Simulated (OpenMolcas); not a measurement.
# One shape, several levels: PH (SMILES [PH])

Wanted: a comparison of 6 runs (UHF/6-31G*, UB3LYP/6-31G*, UPBE/6-31G*, UPBE0/6-31G*, USVWN5/6-31G*, ROMP2/6-31G*) of PH. 

Program for the calculation: OpenMolcas 26.06.

**Experimental background.**

The values here are for the free PH radical in the gas phase and its deuterated form PD, all taken from reference works. For the X ³Σ⁻ ground state, an equilibrium P–H bond length of 1.422 Å is tabulated [2]. Rotational analysis of the emission bands of ³¹P²H gives r₀ = 1.429 Å in the same state and 1.461 Å in the excited A ³Π state [3], so the bond lengthens by 0.032 Å on excitation. The r₀ values are effective lengths for the lowest vibrational level and include zero-point motion, which makes them longer than the equilibrium length by roughly 0.01 Å.

The rotational constants B₀, from the electronic emission spectrum, are 8.412 cm⁻¹ (X ³Σ⁻) and 8.025 cm⁻¹ (A ³Π) for ³¹P¹H, and 4.363 and 4.175 cm⁻¹ for the same two states of ³¹P²H [3]. Deuteration nearly halves B₀ because it almost doubles the reduced mass, while the drop from X to A in both isotopologues reflects the longer bond of the excited state. These constants also refer to the lowest vibrational level, and so lie slightly below the equilibrium constants.

The harmonic frequency ωₑ of the ground state is tabulated as 2380 cm⁻¹ [2], but this is an old value, and later measurements give about 2365 cm⁻¹. The electron affinity of the neutral radical is 1.03 eV [1].

Sources

[1] a printed reference work, on molecular dipole moments, polarizabilities and electron affinities
[2] a printed reference work, on ab initio calculations of small molecule properties
[3] a printed reference work, on spectroscopic constants of diatomic molecules

This is context; the session makes no direct comparison.

## Step 1: The molecule

The species is PH (2 atoms), meant as a triplet with charge 0. SMILES: `[PH]`. The P1–H2 distance was set to 2.099 Å, away from the relaxed value.

## Step 2: A single-point energy at UHF/6-31G(d) (spherical functions) (run 1)

Contents of test.input:

```
&GATEWAY
 BasLib = $CurrDir
 Coord
 2
 angstrom
 P        0.000000       0.000000      -0.699530
 H        0.000000       0.000000       1.399070
 Basis = 6-31Gs
 Group = NoSym

&SEWARD

&SCF
 UHF
 Spin = 3
 Thresholds = 1e-10 1e-07 1e-07 1e-05
 PrOrbitals = 1 1
```

The basis set 6-31G* is read from a file made from the Basis Set Exchange's data (not shown).

Started as:

```
$ export MOLCAS_MEM=1860
$ pymolcas test.input > test.log
```

Log:

```text
--- Start Module: gateway ---
[...]
--- Stop Module: gateway /rc=_RC_ALL_IS_WELL_ ---
--- Start Module: seward ---
[...]
      Basis functions           20
--- Stop Module: seward /rc=_RC_ALL_IS_WELL_ ---
--- Start Module: scf ---
[...]
       Convergence after  32 Iterations
[...]
::    Total SCF energy                               -341.2023014265
[...]
      Total spin, S                                     1.1669854805
[...]
      Total electronic charge=   16.000000
      Total            charge=   -0.000000
[...]
      Dipole Moment (debye):
      Origin of the operator (angstrom)=    0.0000    0.0000   -0.6334
                   X= -1.3882E-16               Y= -1.1788E-15               Z= -9.1329E-02           Total=  9.1329E-02
      Quadrupole Moment (debye*angstrom):
[...]
--- Stop Module: scf /rc=_RC_ALL_IS_WELL_ ---
[...]
```

Wall time 1.7 s (1 thread of AMD EPYC 9R45 (Zen 5), shared host); peak memory 0.37 GiB.

## Step 3: A single-point energy at UB3LYP/6-31G(d) (spherical functions) (run 2)

Contents of test.inp:

```
&GATEWAY
BASLIB = $CurrDir
COORD
2
angstrom
P        0.000000       0.000000      -0.699530
H        0.000000       0.000000       1.399070
BASIS = 6-31Gs
GROUP = NoSym
&SEWARD
GRIDINPUT
Grid=UltraFine
End of Grid
&SCF
UHF
SPIN = 3
KSDFT = B3LYP
THRESHOLDS = 1e-10 1e-07 1e-07 1e-05
PRORBITALS = 1 1
```

The basis set 6-31G* is read from a file made from the Basis Set Exchange's data (not shown).

Started as:

```
$ export MOLCAS_MEM=1860
$ pymolcas test.inp > test.log
```

Log:

```text
--- Start Module: gateway ---
[...]
--- Stop Module: gateway /rc=_RC_ALL_IS_WELL_ ---
--- Start Module: seward ---
[...]
      Basis functions           20
--- Stop Module: seward /rc=_RC_ALL_IS_WELL_ ---
--- Start Module: scf ---
[...]
       Convergence after  16 Iterations
[...]
::    Total KS-DFT energy                            -341.8123981121
[...]
      Total spin, S                                     1.0185037034
[...]
      Total electronic charge=   16.000000
      Total            charge=   -0.000000
[...]
      Dipole Moment (debye):
      Origin of the operator (angstrom)=    0.0000    0.0000   -0.6334
                   X= -8.1850E-16               Y=  2.9465E-16               Z= -4.2367E-01           Total=  4.2367E-01
      Quadrupole Moment (debye*angstrom):
[...]
--- Stop Module: scf /rc=_RC_ALL_IS_WELL_ ---
[...]
```

Run time: 3.6 s. Hardware: 1 thread of AMD EPYC 9R45 (Zen 5), shared host; peak memory 0.37 GiB.

## Step 4: The energy at UPBE/6-31G(d) (spherical functions) (run 3)

Contents of test.inp:

```
>>> EXPORT MOLCAS_PRINT=2
&GATEWAY
BasLib
$CurrDir
Coord
2
angstrom
P        0.000000       0.000000      -0.699530
H        0.000000       0.000000       1.399070
Basis
6-31Gs
Group
NoSym
&SEWARD
GridInput
Grid=UltraFine
End of Grid
&SCF
UHF
Spin
3
KSDFT
PBE
Thresholds
1e-10 1e-07 1e-07 1e-05
PrOrbitals
1 1
```

The basis set 6-31G* is read from a file made from the Basis Set Exchange's data (not shown).

Started as:

```
$ export MOLCAS_MEM=1860
$ pymolcas test.inp > test.log
```

Log:

```text
--- Start Module: gateway ---
[...]
--- Stop Module: gateway /rc=_RC_ALL_IS_WELL_ ---
--- Start Module: seward ---
[...]
      Basis functions           20
--- Stop Module: seward /rc=_RC_ALL_IS_WELL_ ---
--- Start Module: scf ---
[...]
       Convergence after  18 Iterations
[...]
::    Total KS-DFT energy                            -341.6326857003
[...]
      Total spin, S                                     1.0125154465
[...]
      Total electronic charge=   16.000000
      Total            charge=   -0.000000
[...]
      Dipole Moment (debye):
      Origin of the operator (angstrom)=    0.0000    0.0000   -0.6334
                   X= -1.6410E-15               Y= -5.6914E-17               Z= -3.0727E-01           Total=  3.0727E-01
      Quadrupole Moment (debye*angstrom):
[...]
--- Stop Module: scf /rc=_RC_ALL_IS_WELL_ ---
[...]
```

Wall time 3.6 s (1 thread of AMD EPYC 9R45 (Zen 5), shared host); peak memory 0.37 GiB.

Runs 4 to 5 aren't shown in full; the table further down has their settings and results.

## Step 5: The energy at ROMP2/6-31G(d) (spherical functions) (run 6)

Contents of test.inp:

```
* HP ROMP2
>>> EXPORT MOLCAS_PRINT=2
&GATEWAY
BasLib = $CurrDir
Coord
2
angstrom
P        0.000000       0.000000      -0.699530
H        0.000000       0.000000       1.399070
Basis = 6-31Gs
Group = NoSym
&SEWARD
&SCF
UHF
Spin = 3
Thresholds = 1e-10 1e-07 1e-07 1e-05
PrOrbitals = 1 1
&RASSCF
FileOrb = $Project.UnaOrb
Spin = 3
Nactel = 2 0 0
Inactive = 7
Ras2 = 2
OutOrbitals = Canonical
OrbListing = Nothing
&CASPT2
IPEA = 0.0
Frozen = 5
```

The basis set 6-31G* is read from a file made from the Basis Set Exchange's data (not shown).

Started as:

```
$ export MOLCAS_MEM=1860
$ pymolcas test.inp > test.log
```

Log:

```text
--- Start Module: gateway ---
[...]
--- Stop Module: gateway /rc=_RC_ALL_IS_WELL_ ---
[...]
      Basis functions           20
[...]
       Convergence after  32 Iterations
[...]
::    Total SCF energy                               -341.2023014265
[...]
      Total spin, S                                     1.1669854805
[...]
--- Start Module: rasscf ---
[...]
      Number of active orbitals                  2
[...]
      Spin quantum number                      1.0
[...]
      Active orbitals                            2
[...]
      Number of CSFs                             1
[...]
      Number of root(s) required                 1
[...]
      Convergence after  9 iterations
[...]
      printout of CI-coefficients larger than  0.05 for root  1
      energy=    -341.179930
      conf/sym  11     Coeff  Weight
             1  uu   1.00000 1.00000
      Natural orbitals and occupation numbers for root  1
      sym 1:   1.000000   1.000000
      ************************************************************************************************************************
      *                                                    Final results                                                     *
[...]
::    RASSCF root number  1 Total energy:   -341.17993040
[...]
      Total electronic charge=   16.000000
      Total            charge=   -0.000000
[...]
      Dipole Moment (debye):
      Origin of the operator (angstrom)=    0.0000    0.0000   -0.6334
                   X= -3.0625E-14               Y= -5.1591E-13               Z= -7.0355E-01           Total=  7.0355E-01
      Quadrupole Moment (debye*angstrom):
[...]
--- Stop Module: rasscf /rc=_RC_ALL_IS_WELL_ ---
[...]
      E2 (Variational):          -0.0883805990
      Total energy:            -341.2683110010
[...]
      Reference weight:           0.94465
[...]
::    CASPT2 Root  1     Total energy:   -341.26831100
[...]
```

Wall time 2.3 s (1 thread of AMD EPYC 9R45 (Zen 5), shared host); peak memory 0.37 GiB.

## Step 6: The series

```csv
run,level,integration grid,frozen core orbitals,energy (Eh),dipole moment (D),HOMO energy (eV),LUMO energy (eV),wall time
1,UHF/6-31G* (spherical functions),–,–,-341.202301,0.09,-10.76,1.32,1.7 s
2,UB3LYP/6-31G* (spherical functions),UltraFine,–,-341.812398,0.42,-7.20,-3.39,3.6 s
3,UPBE/6-31G* (spherical functions),UltraFine,–,-341.632686,0.31,-6.29,-3.98,3.6 s
4,UPBE0/6-31G* (spherical functions),UltraFine,–,-341.659778,0.31,-7.61,-2.92,3.6 s
5,USVWN5/6-31G* (spherical functions),UltraFine,–,-340.509056,0.17,-6.21,-4.34,2.8 s
6,ROMP2/6-31G* (spherical functions),–,5,-341.268311,–,–,–,2.3 s
```

## Step 7: Outcome

| quantity | value |
| --- | --- |
| run 6: total energy | -341.26831 Eh |

**Reading.** Over runs 1, 2, 3, 4, 5 the dipole moment (its size) runs from 0.09 D (UHF/6-31G*) to 0.42 D (UB3LYP/6-31G*). Totals of different functionals can't be ranked against each other. Spin contamination of the reference: run 1 ⟨S²⟩ = 2.53. All runs together took 18 s, the longest 3.6 s.
